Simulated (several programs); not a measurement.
Many methods on one cell: GaN (wurtzite)

Measured values to be reproduced:
- band gap: 3.434 eV (gap at Gamma; 300 K; a printed reference work on material properties of III-nitride semiconductors and SiC)
- volume: 11.42 Å³ an atom (from the lattice constants; a axis; 300 K; a printed reference work on material properties of III-nitride semiconductors and SiC)

GaN in the wurtzite structure, relaxed with r2SCAN in the unnamed code, was computed with several methods. It is hexagonal, P6_3mc (No. 186); conventional cell a = 3.183 Å, c = 5.184 Å, 11.37 Å³ an atom. Around Ga lie 4 N at 1.95 Å; around N lie 4 Ga at 1.95 Å. No spin polarisation and no zero-point or thermal motion.

```xyz
4
Lattice="3.1831 0.0000 0.0000 -1.5916 2.7567 0.0000 0.0000 0.0000 5.1836" Properties=species:S:1:pos:R:3 pbc="T T T"
Ga    0.0000    1.8378   -0.0046
Ga    1.5916    0.9189    2.5872
N     0.0000    1.8378    1.9485
N     1.5916    0.9189    4.5403
```

Gaps and times are for a single point on this cell; volume and bulk modulus come from each method's own relaxation or energy curve at fixed shape, which is too stiff where a cell has free coordinates or axes. Times are rough, from shared hosts (Arm Neoverse V1; Arm Neoverse V2; NVIDIA H100 80GB HBM3). Each method has its own mesh and cell size. A double dagger marks a value from a curve with shape and coordinates held. PM6 (MOPAC), PM7 (MOPAC), GFN1-xTB (tblite), GFN2-xTB (tblite) treat a cluster of cells at its zone centre, which samples few k points: where these miss a band edge, the gap comes out too large for that reason alone. Gaps from k meshes are read at a limited set of points (mesh, symmetry points, PBE's band edges), so each method's own least gap may be somewhat smaller. Force fields have no electrons; where one was fitted to this phase, its volume and modulus reflect the fit. xTB and the PM methods were fitted mostly to molecules, and can miss a solid's gap by electronvolts. Minimal bases can be far off for gaps. Times of the plane-wave ladder aren't listed, since it ran on unlike processors and cards. GLLB-SC's gap includes the derivative discontinuity. G0W0 is at finite bands, cutoff and mesh. d marks a direct gap, i an indirect one (no mark: not told apart), a dash a value that wasn't computed or didn't pass its checks.

```csv
method,kind,gap (eV),own volume (Å³/atom),bulk modulus (GPa),atoms computed,processor time
PBEsol,semilocal,–,11.37,–,4,–
GaN.sw (LAMMPS),force field,–,11.48,206‡,4,–
GaN.tersoff (LAMMPS),force field,–,11.38,208‡,4,–
light PBE (260 eV and a coarse mesh),light plane-wave,1.62 d,–,–,4,1.7 s
PM6 (MOPAC),semi-empirical,5.01,–,–,cluster,–
GFN1-xTB (tblite),tight binding,1.50,–,–,cluster,–
LDA,semilocal,1.94 d,11.05,–,4,–
PBE,semilocal,1.93 d,11.76,172‡,4,–
G0W0@r2SCAN (180 eV screening cutoff),many-body,3.34,–,–,4,–
GFN2-xTB (tblite),tight binding,1.88,10.95‡,131‡,cluster,–
PBE/SZV (CP2K),small basis,2.06 d,12.22‡,159‡,4,–
GLLB-SC (GPAW),model potential,2.81,–,–,4,–
G0W0@PBE0 (180 eV screening cutoff),many-body,3.88,–,–,4,–
G0W0@HSE06 (180 eV screening cutoff),many-body,3.70,–,–,4,–
G0W0@PBE (260 eV screening cutoff),many-body,3.06,–,–,4,–
r2SCAN,semilocal,2.35 d,11.37,197‡,4,–
PM7 (MOPAC),semi-empirical,3.32,–,–,cluster,–
PBE/single zeta (GPAW),small basis,2.22 d,–,–,4,–
PBE/DZVP (CP2K),small basis,1.92 d,11.92‡,165‡,4,–
PBE+SOC,semilocal,1.93 d,–,–,4,–
LC-ωPBE,hybrid,8.50 d,–,–,4,–
PBE0,hybrid,3.89 d,–,–,4,–
r2SCAN0,hybrid,4.18 d,–,–,4,–
HSE06,hybrid,3.20 d,11.37,–,4,–
DDH-PBE0,hybrid,3.26 d,–,–,4,–
G0W0@LDA (140 eV screening cutoff),many-body,3.12,–,–,4,–
HSE06+SOC,hybrid,3.19 d,–,–,4,–
```

Against HSE06 (3.20 eV) and with closed or daggered gaps left aside, the nearest gap at the points sampled is that of HSE06+SOC (-0.01 eV) and the farthest that of LC-ωPBE (+5.30 eV). HSE06 is only a yardstick of convenience, and nearness to it can be luck.

Volumes against r2SCAN's: PBEsol 0.0 %, GaN.sw (LAMMPS) +1.0 %, GaN.tersoff (LAMMPS) +0.1 %, LDA -2.8 %, PBE +3.4 %, HSE06 0.0 %.

Comparison with experiment:
- Band gap, measured 3.434 eV: light PBE (260 eV and a coarse mesh) -1.82 eV, PM6 (MOPAC) +1.58 eV, GFN1-xTB (tblite) -1.94 eV, LDA -1.49 eV, PBE -1.50 eV, G0W0@r2SCAN (180 eV screening cutoff) -0.10 eV, GFN2-xTB (tblite) -1.56 eV, PBE/SZV (CP2K) -1.38 eV, GLLB-SC (GPAW) -0.63 eV, G0W0@PBE0 (180 eV screening cutoff) +0.45 eV, G0W0@HSE06 (180 eV screening cutoff) +0.26 eV, G0W0@PBE (260 eV screening cutoff) -0.37 eV, r2SCAN -1.08 eV, PM7 (MOPAC) -0.11 eV, PBE/single zeta (GPAW) -1.21 eV, PBE/DZVP (CP2K) -1.52 eV, PBE+SOC -1.50 eV, LC-ωPBE +5.07 eV, PBE0 +0.46 eV, r2SCAN0 +0.75 eV, HSE06 -0.24 eV, DDH-PBE0 -0.17 eV, G0W0@LDA (140 eV screening cutoff) -0.31 eV, HSE06+SOC -0.24 eV.
- Volume, measured 11.42 Å³ an atom: PBEsol -0.4 %, GaN.sw (LAMMPS) +0.6 %, GaN.tersoff (LAMMPS) -0.3 %, LDA -3.2 %, PBE +3.0 %, r2SCAN -0.4 %, HSE06 -0.4 %.
The calculations are for a static lattice; samples hold vibrations, temperature and, in optical gaps, excitons. A measured value is shown where most reports agree with it, and only for the quantities listed.

Only the rows marked +SOC include spin-orbit coupling.
